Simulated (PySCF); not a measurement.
# BBr₃: NMR shieldings

What do calculations give for the NMR shieldings of BBr₃ (`BrB(Br)Br`)?

Programs: PySCF 2.14.0, with routines of our own; each step states its level. All values are computed. Atoms count from 0.

**What is known from experiment.**

The ionisation energies given here for four of the valence orbitals were measured by ultraviolet photoelectron spectroscopy of the gas and are taken from a reference compilation. The first ionisation, from 1a₂′, has an adiabatic energy of 10.51 ± 0.02 eV and a vertical energy of 10.65 ± 0.02 eV [1]. For 3e′ the corresponding values are 11.13 ± 0.03 and 11.36 ± 0.03 eV, for 1a₂″ 12.89 ± 0.04 and 13.18 ± 0.01 eV, and for 2a₁′ 16.63 ± 0.05 and 16.74 ± 0.01 eV [1]. Among these four, the gap between adiabatic and vertical energies is widest for 1a₂″, at 0.29 eV, and narrowest for 2a₁′, at 0.11 eV. Vertical energies correspond to a cation held at the geometry of the neutral molecule, adiabatic ones to a relaxed cation.

Gas electron diffraction gives a B–Br bond length of 1.893 Å, as compiled in a reference work [5]. Another compilation lists 1.87 ± 0.02 Å for the gas [4], an older value that lies slightly below the usual 1.89 Å. The diffraction distance is averaged over vibrations, which makes it longer than the equilibrium distance by several thousandths of an ångström.

Compiled thermochemical data give a standard molar enthalpy of formation of −205.6 kJ/mol for the gas [3]. An older compiled value, −44.6 kcal/mol at 25 °C [2], is less negative by about 19 kJ/mol and is out of line with the modern figure of about −49 kcal/mol. For a calculation that reaches this quantity through atomisation energies, spin–orbit coupling in the free bromine atoms matters more than that difference: leaving it out makes the formation enthalpy too negative by roughly 44 kJ/mol for the three atoms.

Sources

[1] a printed reference work, on ultraviolet photoelectron ionization energies of small molecules
[2] a printed reference work, on standard heats of formation of inorganic compounds
[3] a printed reference work, on standard thermodynamic data of inorganic and organic substances
[4] a printed reference work, on bond lengths and angles of inorganic molecules
[5] a printed reference work, on gas-phase structures of small inorganic molecules

The runs below aren't set against these values.

### Step 1. The starting structure

4 atoms, charge 0, multiplicity 1; geometry from: GFN2-xTB.

### Step 2. Geometry optimisation at PBE0-D3(BJ)/def2-SVP

Job settings and geometry (Å):

```
{"job": {"xc": "PBE0", "basis": "def2-SVP", "d3": "d3bj", "grid": 1, "maxiter": 30, "shake": 0.01, "kind": "geom"}, "charge": 0, "multiplicity": 1}
Br     1.864970    -0.382930    -0.300380
B     -0.002930    -0.003380    -0.225680
Br    -0.670130     1.683320    -0.747410
Br    -1.153910    -1.322390     0.368820
```

Run with:

```sh
OMP_NUM_THREADS=1 python heavy_run.py task.json out
```

The driver reads the jobs from task.json and runs them one after another.

What it wrote:

```text
step   0  E = -7745.54971889  max force = 0.015616
step   1  E = -7745.55075892  max force = 0.006139
step   2  E = -7745.55087352  max force = 0.002254
step   3  E = -7745.55083294  max force = 0.002731
step   4  E = -7745.55091452  max force = 0.000770
step   5  E = -7745.55092492  max force = 0.000400
step   6  E = -7745.55092527  max force = 0.000055
optimisation converged
```

Wall time 48 s (1 thread of Arm Neoverse V1, shared host); peak memory 0.47 GiB.

Along the way: (the energy doesn't fall at every step)

```
step  energy from step 0 (eV)  largest force component (eV/Å)
   0                   0.0000                          0.8030
   1                  -0.0283                          0.3157
   2                  -0.0314                          0.1159
   3                  -0.0303                          0.1404
   4                  -0.0325                          0.0396
   5                  -0.0328                          0.0206
   6                  -0.0328                          0.0028
```

Distances of close pairs at the start and the end, largest changes first:

| bond | before (Å) | after (Å) | change (Å) |
| --- | --- | --- | --- |
| B1–Br3 | 1.849 | 1.899 | +0.050 |
| B1–Br2 | 1.887 | 1.899 | +0.011 |
| Br0–B1 | 1.908 | 1.899 | -0.009 |

The final coordinates are the input of the step that follows.

| at the end point | value |
| --- | --- |
| point group (found at 0.08 Å tolerance) | D3h |
| rotational constants (GHz, main isotopes) | 1.185, 1.183, 0.592 |
| dipole moment (D) | 0.00 |

### Step 3. NMR shieldings: PBE/pcJ-1 Br:dyall-v2z (PBE), spin–orbit

Job settings and geometry (Å):

```
{"job": {"kind": "hnmr", "xc": "PBE", "basis": {"default": "pcJ-1", "Br": "dyall-v2z"}, "rel": "so"}, "charge": 0, "multiplicity": 1}
Br     1.836369    -0.358652    -0.252538
B     -0.041937    -0.081412    -0.269942
Br    -0.751450     1.565244    -0.895210
Br    -1.210138    -1.450749     0.335108
```

With the program's defaults for keys left out, this is: PBE/pcJ-1 Br:dyall-v2z GIAO NMR shielding, X2C with spin-orbit coupling, screened-nuclear two-electron part, Gaussian nuclei, gas phase.

What it wrote:

```text
spin-free SCF
coarse grid: 27176 points
cycle   1  E = -7842.8046266597  dE =  1.577e-01  |g| = 4.771e-01  |ddm| = 2.144e+00
cycle   2  E = -7842.7779724950  dE =  2.665e-02  |g| = 3.748e-01  |ddm| = 5.248e-01
cycle   3  E = -7842.7827313032  dE = -4.759e-03  |g| = 3.401e-01  |ddm| = 6.113e-01
cycle   4  E = -7842.8160170544  dE = -3.329e-02  |g| = 5.475e-02  |ddm| = 3.107e-01
cycle   5  E = -7842.8162247648  dE = -2.077e-04  |g| = 4.649e-03  |ddm| = 2.052e-02
cycle   6  E = -7842.8162299907  dE = -5.226e-06  |g| = 2.253e-03  |ddm| = 5.296e-03
final grid: 50432 points
cycle   7  E = -7842.8168345564  dE = -9.366e-08  |g| = 3.670e-03  |ddm| = 3.515e-03
cycle   8  E = -7842.8168331253  dE =  1.431e-06  |g| = 4.853e-03  |ddm| = 4.256e-03
cycle   9  E = -7842.8168350858  dE = -1.961e-06  |g| = 1.036e-03  |ddm| = 3.224e-03
cycle  10  E = -7842.8168352723  dE = -1.865e-07  |g| = 6.556e-04  |ddm| = 1.453e-03
cycle  11  E = -7842.8168353931  dE = -1.208e-07  |g| = 4.877e-05  |ddm| = 5.725e-04
cycle  12  E = -7842.8168353936  dE = -5.039e-10  |g| = 8.748e-06  |ddm| = 5.252e-05
converged SCF energy = -7842.8168353936
two-component SCF
cycle   1  E = -7842.6160915040  dE = -7.843e+03  |FDS-SDF| = 3.804e+01
cycle   2  E = -7843.0515591288  dE = -4.355e-01  |FDS-SDF| = 1.374e-02
cycle   3  E = -7843.0515577905  dE =  1.338e-06  |FDS-SDF| = 5.061e-03
cycle   4  E = -7843.0515552264  dE =  2.564e-06  |FDS-SDF| = 4.527e-03
cycle   5  E = -7843.0515597082  dE = -4.482e-06  |FDS-SDF| = 1.810e-03
cycle   6  E = -7843.0515603767  dE = -6.685e-07  |FDS-SDF| = 6.179e-05
cycle   7  E = -7843.0515603771  dE = -3.147e-10  |FDS-SDF| = 8.979e-06
converged, E = -7843.0515603771

Field gradients (au) and densities at the nuclei (bohr^-3)
atom        Vxx        Vyy        Vzz        centre      nuclear mean
  0 Br    -1.1199    -3.8298     4.9497      40852.043      40792.110
  1 B     -0.1019    -0.1020     0.2038         71.046         71.045
  2 Br    -1.1203    -3.8295     4.9498      40852.043      40792.110
  3 Br    -1.1224    -3.8294     4.9518      40852.043      40792.111
without picture change
  0 Br                           5.1138                     66306.669
  2 Br                           5.1140                     66306.669
  3 Br                           5.1160                     66306.669

Core orbital energies (eV)
atom   shell        mean    spread
  0 Br 1s       -13301.433   0.000
  0 Br 2s        -1730.686   0.000
  0 Br 3s         -237.363   0.000
  0 Br 4s          -20.664   0.000
  0 Br 2p1/2     -1558.139   0.000
  0 Br 2p3/2     -1511.126   0.053
  0 Br 3p1/2      -177.461   0.000
  0 Br 3p3/2      -170.657   0.176
  0 Br 3d3/2       -66.850   0.185
  0 Br 3d5/2       -65.798   0.247
  2 Br 1s       -13301.432   0.000
  2 Br 2s        -1730.686   0.000
  2 Br 3s         -237.362   0.000
  2 Br 4s          -20.664   0.000
  2 Br 2p1/2     -1558.138   0.000
  2 Br 2p3/2     -1511.125   0.053
  2 Br 3p1/2      -177.460   0.000
  2 Br 3p3/2      -170.656   0.176
  2 Br 3d3/2       -66.849   0.185
  2 Br 3d5/2       -65.797   0.247
  3 Br 1s       -13301.434   0.000
  3 Br 2s        -1730.687   0.000
  3 Br 3s         -237.363   0.000
  3 Br 4s          -20.665   0.000
  3 Br 2p1/2     -1558.140   0.000
  3 Br 2p3/2     -1511.126   0.053
  3 Br 3p1/2      -177.461   0.000
  3 Br 3p3/2      -170.657   0.176
  3 Br 3d3/2       -66.850   0.185
  3 Br 3d5/2       -65.799   0.247

vertical triplet (scalar unrestricted SCF): 4.225 eV

Shielding tensors (ppm)
atom      isotropic    diamagn.    paramagn.     s11        s22        s33       span
  0 Br     2104.91     2987.30     -882.39    1494.60    2381.38    2438.75     944.15
  1 B        67.61      190.42     -122.81      34.39      34.41     134.03      99.65
  2 Br     2104.90     2987.24     -882.34    1494.43    2381.24    2439.01     944.58
  3 Br     2105.64     2987.27     -881.63    1495.08    2382.22    2439.64     944.57
```

It took 59 s on 1 thread of Arm Neoverse V1, shared host; peak memory 1 GiB.

In short:

```
                       quantity       value
energy from spin-orbit coupling  -0.2347 Eh
```

### Step 4. NMR shieldings: KT2/pcJ-1 Br:dyall-v2z (KT2), spin–orbit

Job settings and geometry (Å):

```
{"job": {"kind": "hnmr", "xc": "KT2", "basis": {"default": "pcJ-1", "Br": "dyall-v2z"}, "rel": "so"}, "charge": 0, "multiplicity": 1}
Br     1.836369    -0.358652    -0.252538
B     -0.041937    -0.081412    -0.269942
Br    -0.751450     1.565244    -0.895210
Br    -1.210138    -1.450749     0.335108
```

With the program's defaults for keys left out, this is: KT2/pcJ-1 Br:dyall-v2z GIAO NMR shielding, X2C with spin-orbit coupling, screened-nuclear two-electron part, Gaussian nuclei, gas phase.

What it wrote:

```text
spin-free SCF
coarse grid: 27176 points
cycle   1  E = -7874.8272755226  dE =  2.171e-01  |g| = 1.903e+00  |ddm| = 2.150e+00
cycle   2  E = -7874.7688691674  dE =  5.841e-02  |g| = 1.104e+00  |ddm| = 8.232e-01
cycle   3  E = -7874.7680669509  dE =  8.022e-04  |g| = 7.592e-01  |ddm| = 1.003e+00
cycle   4  E = -7874.8357785279  dE = -6.771e-02  |g| = 3.178e-01  |ddm| = 7.715e-01
cycle   5  E = -7874.8643334772  dE = -2.855e-02  |g| = 1.051e-02  |ddm| = 2.724e-01
cycle   6  E = -7874.8643439590  dE = -1.048e-05  |g| = 5.315e-03  |ddm| = 1.159e-02
cycle   7  E = -7874.8643516814  dE = -7.722e-06  |g| = 5.941e-04  |ddm| = 4.760e-03
final grid: 50432 points
cycle   8  E = -7874.8639879378  dE = -9.566e-06  |g| = 7.011e-02  |ddm| = 1.344e-03
cycle   9  E = -7874.8639870896  dE =  8.482e-07  |g| = 2.658e-03  |ddm| = 2.469e-03
cycle  10  E = -7874.8639821430  dE =  4.947e-06  |g| = 4.501e-03  |ddm| = 5.698e-03
cycle  11  E = -7874.8639881635  dE = -6.021e-06  |g| = 4.101e-04  |ddm| = 4.066e-03
cycle  12  E = -7874.8639881713  dE = -7.800e-09  |g| = 7.817e-06  |ddm| = 1.502e-04
converged SCF energy = -7874.8639881713
two-component SCF
cycle   1  E = -7874.6623571873  dE = -7.875e+03  |FDS-SDF| = 3.815e+01
cycle   2  E = -7875.0987720611  dE = -4.364e-01  |FDS-SDF| = 1.404e-02
cycle   3  E = -7875.0987711791  dE =  8.820e-07  |FDS-SDF| = 4.688e-03
cycle   4  E = -7875.0987692486  dE =  1.930e-06  |FDS-SDF| = 4.050e-03
cycle   5  E = -7875.0987725777  dE = -3.329e-06  |FDS-SDF| = 1.665e-03
cycle   6  E = -7875.0987731914  dE = -6.137e-07  |FDS-SDF| = 6.820e-05
cycle   7  E = -7875.0987731918  dE = -3.929e-10  |FDS-SDF| = 9.500e-06
converged, E = -7875.0987731918

Field gradients (au) and densities at the nuclei (bohr^-3)
atom        Vxx        Vyy        Vzz        centre      nuclear mean
  0 Br    -1.1424    -3.7006     4.8430      41423.075      41358.049
  1 B     -0.0985    -0.0987     0.1973         74.590         74.589
  2 Br    -1.1428    -3.7003     4.8430      41423.075      41358.049
  3 Br    -1.1450    -3.7001     4.8451      41423.076      41358.050
without picture change
  0 Br                           5.0042                     67351.194
  2 Br                           5.0042                     67351.194
  3 Br                           5.0064                     67351.195

Core orbital energies (eV)
atom   shell        mean    spread
  0 Br 1s       -13348.895   0.000
  0 Br 2s        -1740.361   0.000
  0 Br 3s         -240.755   0.000
  0 Br 4s          -20.779   0.000
  0 Br 2p1/2     -1565.517   0.000
  0 Br 2p3/2     -1518.318   0.048
  0 Br 3p1/2      -179.967   0.000
  0 Br 3p3/2      -173.141   0.171
  0 Br 3d3/2       -68.427   0.179
  0 Br 3d5/2       -67.365   0.239
  2 Br 1s       -13348.894   0.000
  2 Br 2s        -1740.360   0.000
  2 Br 3s         -240.755   0.000
  2 Br 4s          -20.778   0.000
  2 Br 2p1/2     -1565.517   0.000
  2 Br 2p3/2     -1518.317   0.048
  2 Br 3p1/2      -179.966   0.000
  2 Br 3p3/2      -173.141   0.171
  2 Br 3d3/2       -68.427   0.179
  2 Br 3d5/2       -67.364   0.239
  3 Br 1s       -13348.895   0.000
  3 Br 2s        -1740.361   0.000
  3 Br 3s         -240.756   0.000
  3 Br 4s          -20.779   0.000
  3 Br 2p1/2     -1565.518   0.000
  3 Br 2p3/2     -1518.319   0.048
  3 Br 3p1/2      -179.968   0.000
  3 Br 3p3/2      -173.142   0.171
  3 Br 3d3/2       -68.428   0.179
  3 Br 3d5/2       -67.366   0.239

Shielding tensors (ppm)
atom      isotropic    diamagn.    paramagn.     s11        s22        s33       span
  0 Br     2155.27     2994.03     -838.76    1587.51    2362.20    2516.10     928.59
  1 B        80.38      193.92     -113.55      48.62      48.64     143.87      95.25
  2 Br     2155.24     2993.97     -838.73    1587.35    2362.04    2516.34     929.00
  3 Br     2155.97     2994.00     -838.03    1587.93    2363.06    2516.94     929.01
```

Run time: 51 s. Hardware: 1 thread of Arm Neoverse V1, shared host; peak memory 0.99 GiB.

In short:

```csv
quantity,value
energy from spin-orbit coupling,-0.2348 Eh
```

(Part 1 of 2 ends here.)
